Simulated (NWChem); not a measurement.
# ICl (iodine monochloride) at MP2/def2-TZVP (core potential)

What is the vertical ionisation energy of ICl (iodine monochloride) at MP2/def2-TZVP (core potential)? 

The calculation is run with NWChem 7.3.0.

4 further runs of the same task are left out: 2 that didn't finish, 2 set aside as unsound or not needed. Runs told in other sessions of the task aren't counted.

**What is known from experiment.**

All values here are compiled ones from reference works and refer to the gas.

Thermochemistry gives a small positive enthalpy of formation from the elements. At 298 K it is 17.5 ± 0.1 kJ/mol [2], and another compilation has a standard value of 4.25 kcal/mol [1], about 18 kJ/mol. At 0 K the values are 19.1 ± 0.1 kJ/mol [2] and 4.574 ± 0.025 kcal/mol [3], which agree within their uncertainties. The reference state of iodine is the crystal, so a calculated formation enthalpy also needs the energy of solid iodine; the dissociation energy avoids this.

For dissociation into atoms, compiled thermochemical data give 49.6 kcal/mol at 298 K [4]. This is slightly low for that temperature, where the usual value is a little over 50 kcal/mol. Other compilations give an experimental bond energy of 50.5 kcal/mol [5] and a dissociation energy of 2.16 eV [6], about 50 kcal/mol. A static calculation without spin-orbit coupling overestimates the dissociation energy by roughly 0.35 eV, mostly because it misses the fine-structure lowering of the free iodine atom, and by a further 0.02 eV or so if zero-point energy is omitted.

Ionisation of the molecule requires 10.088 ± 0.01 eV [2].

For the bond length, a compilation based mainly on molecular spectroscopy gives 2.32 Å [7], and another gives 2.3207 Å [8].

Hyperfine structure in the microwave rotational spectrum gives a ³⁵Cl quadrupole coupling constant, eQq/h, of −82.5 MHz [10]; the same magnitude appears in a second compilation [9]. This is an older result, and later work gives about −86 MHz. For ¹²⁷I the compiled magnitude is 2944 MHz [9], also an old value, with later measurements slightly smaller.

Sources

[1] a printed reference work, on standard formation enthalpies of inorganic substances
[2] a printed reference work, on gas-phase ionization energies and ion thermochemistry of chlorine compounds
[3] a printed reference work, on enthalpies of formation of small gas molecules
[4] a printed reference work, on bond dissociation energies of gaseous molecules
[5] a printed reference work, on polar covalence and bond energies of gaseous halides
[6] a printed reference work, on electron affinities and diatomic molecule dissociation energies
[7] a printed reference work, on bond energies and bond lengths of simple molecules
[8] a printed reference work, on bond force constants and lengths of diatomic molecules
[9] a printed reference work, on nuclear quadrupole coupling in diatomic halides
[10] a printed reference work, on nuclear quadrupole coupling constants and chemical bonding

This is context; the session makes no direct comparison.

## 1. The molecule

ICl: 2 atoms, total charge 0, spin state singlet. As SMILES, `ClI`. The shape is that of a PBE0-D4/def2-TZVP optimisation.

Bond lengths: Cl1–I2 2.312 Å.

## 2. Energy and forces at MP2/def2-TZVP (core potential)

File mymol.nw:

```
start mymol
memory 2200 mb

geometry units angstrom noautosym nocenter noautoz
  Cl       0.000000       0.000000      -0.002580
  I        0.000000       0.000000       2.309100
end

basis spherical bse
  * library def2-TZVP
end

ecp bse
  I library def2-TZVP
end

scf
  thresh 1e-08
  maxiter 80
end

mp2
  freeze core 9
  tight
end

task mp2 gradient
```

The run is started by

```sh
nwchem mymol.nw > mymol.out
```

Output:

```text
[...]
  functions       =    87
[...]
  wavefunction    = RHF
[...]
         Total SCF energy =   -756.165622963035
      One-electron energy =  -1346.380969465042
      Two-electron energy =    492.926651343131
 Nuclear repulsion energy =     97.288695158877
        Time for solution =     40.4s
[...]
          Total MP2 energy          -756.844242773010
[...]
                         mp2 ENERGY GRADIENTS
    atom               coordinates                        gradient
                 x          y          z           x          y          z
   1 Cl      0.000000   0.000000  -0.004875   -0.000000  -0.000000  -0.001280
   2 I       0.000000   0.000000   4.363566    0.000000   0.000000   0.001280
[...]
```

Wall time 1.7 min (1 thread of Intel Xeon Platinum 8259CL at 2.50GHz (Skylake/Cascade Lake), shared host); peak memory 0.27 GiB.

## 3. The doublet cation: the energy at UMP2/def2-TZVP (core potential)

File cli.nw:

```
start cli
title "ClI"
memory 2200 mb
charge 1

geometry units au noautosym nocenter noautoz
  Cl   0.00000000   0.00000000  -0.00487549
  I    0.00000000   0.00000000   4.36356659
end

basis spherical bse
  * library def2-TZVP
end

ecp bse
  I library def2-TZVP
end

scf
  doublet
  uhf
  thresh 1e-08
  maxiter 80
end

mp2
  freeze core 9
  tight
end

task mp2 energy
```

The run is started by

```sh
nwchem cli.nw > cli.out
```

Output:

```text
[...]
  functions       =    87
[...]
  wavefunction    = UHF
[...]
         Total SCF energy =   -755.812673549441
      One electron energy =  -1334.497740225700
      Two electron energy =    481.396378348268
 Nuclear repulsion energy =     97.288688327991
                       Sz =      0.5000
                 Sz(Sz+1) =      0.7500
                      S^2 =      0.7665
[...]
          Total MP2 energy          -756.464012463110
[...]
```

It took 1.9 min on 1 thread of Intel Xeon Platinum 8259CL at 2.50GHz (Skylake/Cascade Lake), shared host; peak memory 0.21 GiB.

## 4. Results

At MP2/def2-TZVP (core potential), 9 core orbitals frozen:

| quantity | value |
| --- | --- |
| singlet ICl: total energy | -756.84424 Eh |
| singlet ICl: dipole moment (of the density that the program reports) | 1.13 D |
| singlet ICl: HOMO energy (Hartree–Fock orbitals) | -10.51 eV |
| singlet ICl: LUMO energy (Hartree–Fock orbitals) | 0.11 eV |
| singlet ICl: HOMO–LUMO gap (Hartree–Fock orbitals) | 10.62 eV |
| singlet ICl: correlation energy (9 core orbitals frozen) | -678.6 mEh |
| singlet ICl: largest force on an atom | 0.066 eV/Å |
| doublet cation: total energy | -756.46401 Eh |
| doublet cation: HOMO energy (Hartree–Fock orbitals) (highest over α and β) | -17.53 eV |
| doublet cation: LUMO energy (Hartree–Fock orbitals) (lowest over α and β) | -8.69 eV |
| doublet cation: correlation energy (9 core orbitals frozen) | -651.3 mEh |
| doublet cation: ⟨S²⟩ of the reference determinant | 0.766 |
| vertical ionisation energy (to the doublet cation) | 10.347 eV |

In words: The vertical ionisation energy comes to 10.35 eV (239 kcal/mol).
